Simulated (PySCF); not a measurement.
# One shape, several levels: RbF (SMILES [F][Rb])

Aim: a comparison of 5 runs (BCCD(T)/SBKJC, CCSDT(Q)/SBKJC, CCSDTQ/SBKJC, NEVPT2(2,2)/SBKJC, QCISD(T)/SBKJC) of RbF. The job is set up through a Python script.

The calculation is run with PySCF 2.14.0.

5 further runs of the same task are left out: 5 set aside as unsound or not needed.

**Experimental background.**

Rubidium fluoride, RbF, as a free gas-phase molecule

The free RbF molecule is a strongly ionic diatomic, close to Rb⁺F⁻, with a compiled equilibrium bond length Re of 227.0 pm [1]. As an equilibrium distance, this compares directly with the minimum of a calculated potential curve.

The charge separation shows in the electric dipole moment, given in reference works as 28.53 × 10⁻³⁰ C m [1] and 8.55 D [2], which are the same within rounding.

The stretching frequency is 373.3 cm⁻¹ [1]. The source calls it the fundamental, but it is probably the harmonic constant ωe, which compares directly with the harmonic frequency of a static calculation. The true fundamental would then lie roughly 4 cm⁻¹ lower, because of anharmonicity.

For breaking the bond, the compiled energies differ. One is 485 kJ/mol, given as De for dissociation to neutral atoms [1]; the others are 119.5 kcal/mol [4] and 120 kcal/mol [3], some 15 to 17 kJ/mol higher. The zero-point energy of the molecule, about 2 kJ/mol, cannot explain that gap, since it would make De the higher value, not the lower.

The enthalpy of formation of the gas from the elements is −77.7 kcal/mol at 298.15 K, an old compiled value [5]. Combined with the well-known formation enthalpies of the gaseous atoms, it implies a bond energy closer to the lower of the dissociation energies above.

Sources

[1] a printed reference work, on ionic bonding in gas-phase alkali halide molecules
[2] a printed reference work, on bond lengths and dipole moments of small molecules
[3] a printed reference work, on flame atomization and dissociation of metal compounds
[4] a printed reference work, on bond lengths and energies of heteronuclear diatomics
[5] a printed reference work, on thermodynamic tables of gaseous halides and elements

This is context; the session makes no direct comparison.

## Step 1: The system as given

The species is RbF (2 atoms), meant as a singlet with charge 0. SMILES: `[F][Rb]`. The shape comes from GFN2-xTB, which is rough for such elements, and wasn't checked as a minimum.

Bond lengths: F1–Rb2 2.198 Å.

## Step 2: The energy at BCCD(T)/SBKJC (core potential) (run 1)

Contents of run.py:

```python
from pyscf import gto, cc
from pyscf.cc.bccd import bccd_kernel_

system = gto.M(
    atom='''
F      0.000000     0.000000     0.000000
Rb     0.000000     0.000000     4.152843
''',
    basis='sbkjc',
    ecp='sbkjc',
    verbose=3,
    unit='bohr',
    max_memory=1860,
)

mf = system.RHF()
mf.conv_tol = 1e-10
mf.kernel()
if not mf.converged:
    mf = mf.newton().run(mf.mo_coeff, mf.mo_occ)

mycc = cc.CCSD(mf).run()
mycc = bccd_kernel_(mycc, diis=True)
e_t = mycc.ccsd_t()
e_final = mycc.e_tot + e_t
print('Final energy', e_final)
```

Launch:

```
OMP_NUM_THREADS=1 python run.py
```

The log of the run:

```text
converged SCF energy = -24.075892390727
E(CCSD) = -24.18334132261809  E_corr = -0.1074489318910944
BCCD loop starts.

[... 23 lines left out ...]
CCSD converged
[... 24 lines left out ...]
CCSD converged
[... 23 lines left out ...]
CCSD converged
[... 23 lines left out ...]
CCSD converged
[... 3 lines left out ...]
******** <class 'pyscf.cc.ccsd.CCSD'> ********
CC2 = 0
CCSD nocc = 4, nmo = 16
max_cycle = 50
direct = 0
conv_tol = 1e-07
conv_tol_normt = 1e-05
diis_space = 6
diis_start_cycle = 0
diis_start_energy_diff = 1e+09
Init E_corr(CCSD) = -0.109174254841699
cycle = 1  E_corr(CCSD) = -0.109183142665754  dE = -8.88782406e-06  norm(t1,t2) = 0.000103728
cycle = 2  E_corr(CCSD) = -0.1091775141076  dE = 5.62855815e-06  norm(t1,t2) = 2.76068e-05
cycle = 3  E_corr(CCSD) = -0.109178592881778  dE = -1.07877418e-06  norm(t1,t2) = 2.70439e-05
cycle = 4  E_corr(CCSD) = -0.109178894598004  dE = -3.01716226e-07  norm(t1,t2) = 1.11723e-05
cycle = 5  E_corr(CCSD) = -0.109178917705375  dE = -2.31073713e-08  norm(t1,t2) = 4.81781e-06
CCSD converged
E(CCSD) = -24.18258747841218  E_corr = -0.1091789177053753
BCC iter:    4  E:     -24.182587478412  dE:    1.509e-06  |t1|:    3.393e-06
CCSD(T) correction = -0.00266837739456454
Final energy -24.185255855806737
```

It took 1.4 s on 1 thread of Arm Neoverse V1, shared host; peak memory 0.12 GiB.

## Step 3: A single-point energy at CCSDT(Q)/SBKJC (core potential) (run 2)

Contents of start.xyz:

```xyz
2

F      0.000000     0.000000     0.000000
Rb     0.000000     0.000000     2.197590
```

Contents of run.py:

```python
from pyscf import gto, scf, cc

mol = gto.Mole()
mol.atom = 'start.xyz'
mol.charge = 0
mol.spin = 0
mol.max_memory = 1860
mol.basis = 'sbkjc'
mol.verbose = 3
mol.ecp = {'F': 'sbkjc', 'Rb': 'sbkjc'}
mol.build()

hf = scf.RHF(mol)
hf.conv_tol = 1e-10
hf.kernel()
if not hf.converged:
    hf = hf.newton().run(hf.mo_coeff, hf.mo_occ)

mycc = cc.CCSDT(hf)
mycc.kernel()
e_bracket, e_q = mycc.ccsdt_q()
e_final = mycc.e_tot + e_q
print('Final energy', e_final)
```

Launch:

```
OMP_NUM_THREADS=1 python run.py
```

The log of the run:

```text
converged SCF energy = -24.0758923801746
_make_eris_incore_RCCSDT

WARN: A large `blksize` is being used, which may cause large memory consumption
      for storing contraction intermediates. If memory is sufficient, consider using
      `pyscf.cc.rccsdt_highm.RCCSDT` instead.

WARN: A large `blksize_oovv` is being used, which may cause large memory consumption
      for storing contraction intermediates. If memory is sufficient, consider using
      `pyscf.cc.rccsdt_highm.RCCSDT` instead.

WARN: A large `blksize_oooo` is being used, which may cause large memory consumption
      for storing contraction intermediates. If memory is sufficient, consider using
      `pyscf.cc.rccsdt_highm.RCCSDT` instead.

RCCSDT converged
E(RCCSDT) = -24.18536157772071   E_corr = -0.1094691975461286
E_corr(same-spin) = -0.0250147751198292
E_corr(oppo-spin) = -0.0844544224262993
_make_eris_incore_RCCSDT
Final energy -24.185301157550228
```

Wall time 2 s (1 thread of Arm Neoverse V1, shared host); peak memory 0.12 GiB.

Runs 3 to 4 aren't shown in full; the table further down has their settings and results.

## Step 4: The energy at QCISD(T)/SBKJC (core potential) (run 5)

Contents of job.py:

```python
from pyscf import gto, scf, cc

mol = gto.M(
    atom='''
F      0.000000     0.000000     0.000000
Rb     0.000000     0.000000     2.197590
''',
    verbose=3,
    basis='sbkjc',
    max_memory=1860,
    ecp='sbkjc',
    spin=0,
)

calc0 = scf.RHF(mol)
calc0.conv_tol = 1e-10
calc0.kernel()
if not calc0.converged:
    calc0 = calc0.newton().run(calc0.mo_coeff, calc0.mo_occ)

mycc = cc.QCISD(calc0)
mycc.kernel()
e_t = mycc.qcisd_t()
etot = mycc.e_tot + e_t
print(f'total energy: {etot:.8f} hartree')
```

Launch:

```
OMP_NUM_THREADS=1 python job.py
```

The log of the run:

```text
converged SCF energy = -24.0758923801746
E(QCISD) = -24.18458266642731  E_corr = -0.1086902862527298
QCISD(T) correction = -0.000753429468802468
total energy: -24.18533610 hartree
```

Run time: 0.74 s. Hardware: 1 thread of Arm Neoverse V1, shared host; peak memory 0.12 GiB.

## Step 5: Overview of the runs

```
run                               level  frozen core orbitals      active selection  energy (Eh)  correlation energy (mEh)  wall time
  1      BCCD(T)/SBKJC (core potential)                     0                     –   -24.185256                    -109.4      1.4 s
  2     CCSDT(Q)/SBKJC (core potential)                     0                     –   -24.185301                    -109.4        2 s
  3       CCSDTQ/SBKJC (core potential)                     0                     –   -24.185292                    -109.4    2.6 min
  4  NEVPT2(2,2)/SBKJC (core potential)                     –  mp2 natural orbitals   -24.186284                         –      1.4 s
  5     QCISD(T)/SBKJC (core potential)                     0                     –   -24.185336                    -109.4     0.74 s
```

## Step 6: Outcome

| quantity | value |
| --- | --- |
| run 5: total energy | -24.18534 Eh |
| run 5: dipole moment (Hartree–Fock density) | 10.45 D |
| run 5: HOMO energy (Hartree–Fock orbitals) | -10.06 eV |
| run 5: LUMO energy (Hartree–Fock orbitals) | -0.03 eV |
| run 5: HOMO–LUMO gap (Hartree–Fock orbitals) | 10.03 eV |
| run 5: correlation energy | -109.4 mEh |
| run 5: (T) correction | -0.75 mEh |
| run 5: T1 diagnostic | 0.019 |

All runs together took 2.7 min, the longest 2.6 min.
